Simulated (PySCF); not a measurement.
# AlO (oxoaluminum): USCS-MP2/def2-TZVPPD

What is the vertical ionisation energy of AlO (oxoaluminum) at USCS-MP2/def2-TZVPPD? The job is set up through a Python script.

Program for the calculation: PySCF 2.14.0.

2 further runs of the same task are left out: 2 set aside as unsound or not needed.

**What is known from experiment.**

Q: How long is the bond?
A: A compiled value for the doublet Σ ground state is 1.6176 Å [4].

Q: What is known of its rotation and vibration?
A: For ²⁷Al¹⁶O in its ²Σ⁺ ground state, the compiled equilibrium rotational constant B_e is 0.6413856 cm⁻¹ [5]. The harmonic wavenumber ω_e is given as 979.49 cm⁻¹ [5] and 979.2 cm⁻¹ [1]. Both are harmonic constants, to be set beside a harmonic calculation; anharmonicity puts the observed fundamental lower by roughly 14 cm⁻¹.

Q: How strong is the bond?
A: Compiled spectroscopic data give D₀ = 4.23 × 10⁴ cm⁻¹, counted from the ground vibrational state [1]; this is about 5.2 eV. Two older compiled values lie on either side, at 106 kcal/mol (about 4.6 eV) [2] and 5.98 eV [3]. The first is preferred, since later determinations fall near 5.3 eV and the older two miss them widely.

Q: What separates D₀ from a calculated well depth?
A: Zero-point energy makes the well depth larger than D₀ by about 0.06 eV. A calculation without spin-orbit coupling adds roughly 0.02 eV more, because it misses the lowering of the separated atoms.

Q: What is the enthalpy of formation?
A: Compiled values for the gas are 91.2 kJ/mol [6] and 83.68 kJ/mol [7]. Both are old, and later evaluations are lower, near 67 kJ/mol.

Sources

[1] a printed reference work, on spectroscopic constants of ground-state diatomic molecules
[2] a printed reference work, on flame atomization and dissociation of metal compounds
[3] a printed reference work, on flame emission and atomic absorption spectrometry
[4] a printed reference work, on bond properties of heteronuclear diatomic molecules
[5] a printed reference work, on spectroscopic constants of diatomic molecules
[6] a printed reference work, on standard thermodynamic properties of inorganic substances
[7] a printed reference work, on thermochemical data of aluminium and boron compounds

The runs below aren't set against these values.

## (1) The structure to begin with

The species is AlO (2 atoms), meant as a doublet with charge 0. As SMILES, `[O]=[Al]`. The coordinates come from a PBE0-D4/def2-TZVP relaxation.

Bond lengths: O1–Al2 1.620 Å.

## (2) A single-point energy at USCS-MP2/def2-TZVPPD

File input.py:

```python
from pyscf import gto, scf, mp

mol = gto.M(
    atom='''
O      0.000000     0.000000    -0.024920
Al     0.000000     0.000000     1.594970
''',
    max_memory=1860,
    verbose=3,
    basis='def2-tzvppd',
    spin=1,
)

mf = scf.UHF(mol)
mf.conv_tol = 1e-10
mf.kernel()
if not mf.converged:
    mf = mf.newton().run(mf.mo_coeff, mf.mo_occ)

pt = mp.MP2(mf, frozen=6).run()
e_tot = mf.e_tot + 1.2 * pt.e_corr_os + pt.e_corr_ss / 3
print('E(%s) = %.9f' % ('SCS-MP2', e_tot))
```

Run with:

```sh
OMP_NUM_THREADS=1 python input.py
```

What it wrote:

```text
SCF not converged.
SCF energy = -316.777615451153 after 50 cycles  <S^2> = 0.81795303  2S+1 = 2.0668363
converged SCF energy = -316.778412036598  <S^2> = 0.80999592  2S+1 = 2.0591221
E(UMP2) = -317.042286843668  E_corr = -0.263874807070358
E(SCS-UMP2) = -317.038241591691  E_corr = -0.259829555093711
E(SCS-MP2) = -317.038241592
```

Run time: 6.6 s. Hardware: 1 thread of Arm Neoverse V2, shared host; peak memory 0.19 GiB.

## (3) The singlet cation at the same level

File input.py:

```python
from pyscf import gto, mp

mol = gto.M(
    atom=[
    ('O', (0.000000, -0.000000, -0.024920)),
    ('Al', (-0.000000, 0.000000, 1.594970)),
],
    charge=1,
    max_memory=1860,
    basis='def2-tzvppd',
    verbose=3,
)

calc0 = mol.RHF()
calc0.conv_tol = 1e-10
calc0.kernel()
if not calc0.converged:
    calc0 = calc0.newton().run(calc0.mo_coeff, calc0.mo_occ)

pt = mp.MP2(calc0, frozen=6).run()
e_final = calc0.e_tot + 1.2 * pt.e_corr_os + pt.e_corr_ss / 3
print(f'total energy: {e_final:.8f} hartree')
```

Run with:

```sh
OMP_NUM_THREADS=1 python input.py
```

What it wrote:

```text
converged SCF energy = -316.393517791819
E(RMP2) = -316.71486176521  E_corr = -0.321343973390585
E(SCS-RMP2) = -316.708922203741  E_corr = -0.315404411922245
total energy: -316.70892220 hartree
```

Wall time 1.3 s (1 thread of Arm Neoverse V2, shared host); peak memory 0.18 GiB.

## (4) What came out

At USCS-MP2/def2-TZVPPD, 6 core orbitals frozen:

```
                                                               quantity          value
                                              doublet AlO: total energy  -317.03824 Eh
                      doublet AlO: dipole moment (Hartree–Fock density)         2.31 D
doublet AlO: HOMO energy (Hartree–Fock orbitals) (highest over α and β)       -9.65 eV
 doublet AlO: LUMO energy (Hartree–Fock orbitals) (lowest over α and β)        0.18 eV
               doublet AlO: correlation energy (6 core orbitals frozen)     -259.8 mEh
                         doublet AlO: ⟨S²⟩ of the reference determinant          0.810
                                           singlet cation: total energy  -316.70892 Eh
                    singlet cation: HOMO energy (Hartree–Fock orbitals)      -19.18 eV
                    singlet cation: LUMO energy (Hartree–Fock orbitals)       -9.48 eV
                  singlet cation: HOMO–LUMO gap (Hartree–Fock orbitals)        9.70 eV
            singlet cation: correlation energy (6 core orbitals frozen)     -315.4 mEh
                     vertical ionisation energy (to the singlet cation)       8.961 eV
```

**Reading.** The vertical ionisation energy comes to 8.96 eV (207 kcal/mol). Only the singlet of the ionised species was computed; a triplet could lie lower.
